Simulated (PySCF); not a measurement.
# NClO (nitrosyl chloride): PBE0/cc-pVTZ

What is the vertical ionisation energy of NClO (nitrosyl chloride) at PBE0/cc-pVTZ? The job is set up through a Python script.

Program for the calculation: PySCF 2.14.0.

1 further run of the same task is left out (set aside as unsound or not needed).

**Experimental background.**

Nitrosyl chloride is a bent triatomic molecule in which nitrogen is the central atom, bonded to oxygen and to chlorine. The properties below refer to the gas and are compiled values from reference works.

The Cl–N–O angle is 113.3° in the r0 structure, which is an effective geometry for the ground vibrational level [6]. The rotational constants of that level are A0 = 2.849 cm⁻¹, B0 = 0.191 cm⁻¹ and C0 = 0.179 cm⁻¹ [6]. Since B0 and C0 differ by only 0.012 cm⁻¹ while A0 is some fifteen times larger, the molecule is a near-prolate asymmetric top. Its total dipole moment is 1.9 D [5], and its first ionisation energy is 10.87 ± 0.01 eV [4].

The enthalpy of formation of the gas from the elements is 51.71 kJ/mol at 298.15 K [1]; a second work lists the standard value as 51.7 kJ/mol [3]. For the ideal gas at 0 K it is 12.83 ± 0.2 kcal/mol [2], or about 54 kJ/mol. The difference of about 2 kJ/mol between the two temperatures is in line with the heat contents involved, as the elements together take up slightly more heat on warming than the compound does. Zero-point motion makes the 0 K enthalpy higher, by roughly 0.7 kcal/mol, than the static energy difference between the molecule and its elements.

Sources

[1] a printed reference work, on standard thermodynamic data of inorganic substances
[2] a printed reference work, on enthalpies of formation of small gas molecules
[3] a printed reference work, on standard thermodynamic properties of inorganic substances
[4] a printed reference work, on gas-phase ionization energies and ion thermochemistry of chlorine compounds
[5] a printed reference work, on dielectric and surface properties of inorganic substances
[6] a printed reference work, on rotational constants and geometry of small molecules

The runs below aren't set against these values.

## (1) Starting point

NClO: 3 atoms, total charge 0, spin state singlet. SMILES: `O=NCl`. Geometry: relaxed at GFN2-xTB.

Bond lengths: O1–N2 1.163 Å, N2–Cl3 1.793 Å. Angles: O1–N2–Cl3 115.6°.

## (2) The energy at PBE0/cc-pVTZ

calc.py

```python
from pyscf import gto, dft

mol = gto.M(
    atom='''
O        0.995450      -0.326040       0.512650
N        0.005860      -0.551390      -0.056070
Cl      -1.001310       0.877440      -0.456580
''',
    verbose=3,
    max_memory=1860,
    charge=0,
    basis='cc-pvtz',
)

mf = dft.RKS(mol)
mf.xc = 'pbe0'
mf.grids.level = 5
mf.conv_tol = 1e-10
mf.kernel()
if not mf.converged:
    mf = mf.newton().run(mf.mo_coeff, mf.mo_occ)

e_final = mf.e_tot
print('E(%s) = %.9f' % ('PBE0', e_final))
```

The run is started by

```console
$ OMP_NUM_THREADS=1 python calc.py
```

The log of the run:

```text
converged SCF energy = -589.863872293811
E(PBE0) = -589.863872294
```

It took 9.3 s on 1 thread of Arm Neoverse V2, shared host; peak memory 0.45 GiB.

## (3) The doublet cation

input.py

```python
from pyscf import gto, dft

system = gto.M(
    atom='O 0.995450 -0.326040 0.512650; N 0.005860 -0.551390 -0.056070; Cl -1.001310 0.877440 -0.456580',
    spin=1,
    verbose=4,
    max_memory=1860,
    basis='cc-pvtz',
    charge=1,
)

myscf = dft.UKS(system)
myscf.xc = 'pbe0'
myscf.grids.level = 5
myscf.conv_tol = 1e-10
myscf.kernel()
if not myscf.converged:
    myscf = myscf.newton().run(myscf.mo_coeff, myscf.mo_occ)

e_tot = myscf.e_tot
print('E(%s) = %.9f' % ('PBE0', e_tot))
```

The run is started by

```console
$ OMP_NUM_THREADS=1 python input.py
```

The log of the run:

```text
PySCF version 2.14.0

[INPUT] num. atoms = 3
[INPUT] num. electrons = 31
[INPUT] charge = 1
[INPUT] spin (= nelec alpha-beta = 2S) = 1
[INPUT] symmetry False subgroup None
[INPUT] Mole.unit = angstrom
[INPUT] Symbol           X                Y                Z      unit          X                Y                Z       unit  Magmom
[INPUT]  1 O      0.995450000000  -0.326040000000   0.512650000000 AA    1.881127870698  -0.616126305653   0.968768097758 Bohr   0.0
[INPUT]  2 N      0.005860000000  -0.551390000000  -0.056070000000 AA    0.011073795090  -1.041976087824  -0.105956943804 Bohr   0.0
[INPUT]  3 Cl    -1.001310000000   0.877440000000  -0.456580000000 AA   -1.892201665788   1.658121290738  -0.862811153954 Bohr   0.0

nuclear repulsion = 89.0885641129567
number of shells = 27
number of NR pGTOs = 143
number of NR cGTOs = 94
basis = cc-pvtz
ecp = {}

[... 33 lines left out ...]
WARN: HOMO -0.280241925462763 >= LUMO -0.280241925462764
[... 66 lines left out ...]
converged SCF energy = -589.452732803282  <S^2> = 0.7661048  2S+1 = 2.0160405
E(PBE0) = -589.452732803
```

Wall time 22 s (1 thread of Arm Neoverse V2, shared host); peak memory 0.47 GiB.

## (4) Outcome

Level: PBE0/cc-pVTZ.

| quantity | value |
| --- | --- |
| singlet NClO: total energy | -589.86387 Eh |
| singlet NClO: dipole moment | 0.49 D |
| singlet NClO: HOMO energy | -8.42 eV |
| singlet NClO: LUMO energy | -3.40 eV |
| singlet NClO: HOMO–LUMO gap | 5.02 eV |
| doublet cation: total energy | -589.45273 Eh |
| doublet cation: HOMO energy (highest over α and β) | -17.44 eV |
| doublet cation: LUMO energy (lowest over α and β) | -13.95 eV |
| doublet cation: ⟨S²⟩ | 0.766 |
| vertical ionisation energy (to the doublet cation) | 11.188 eV |

**Reading.** The vertical ionisation energy comes to 11.19 eV (258 kcal/mol). The negative HOMO energy of the first species, 8.42 eV, lies 2.76 eV below that difference. Mulliken charges (doublet cation) run from +0.25 on O1 to +0.43 on Cl3.
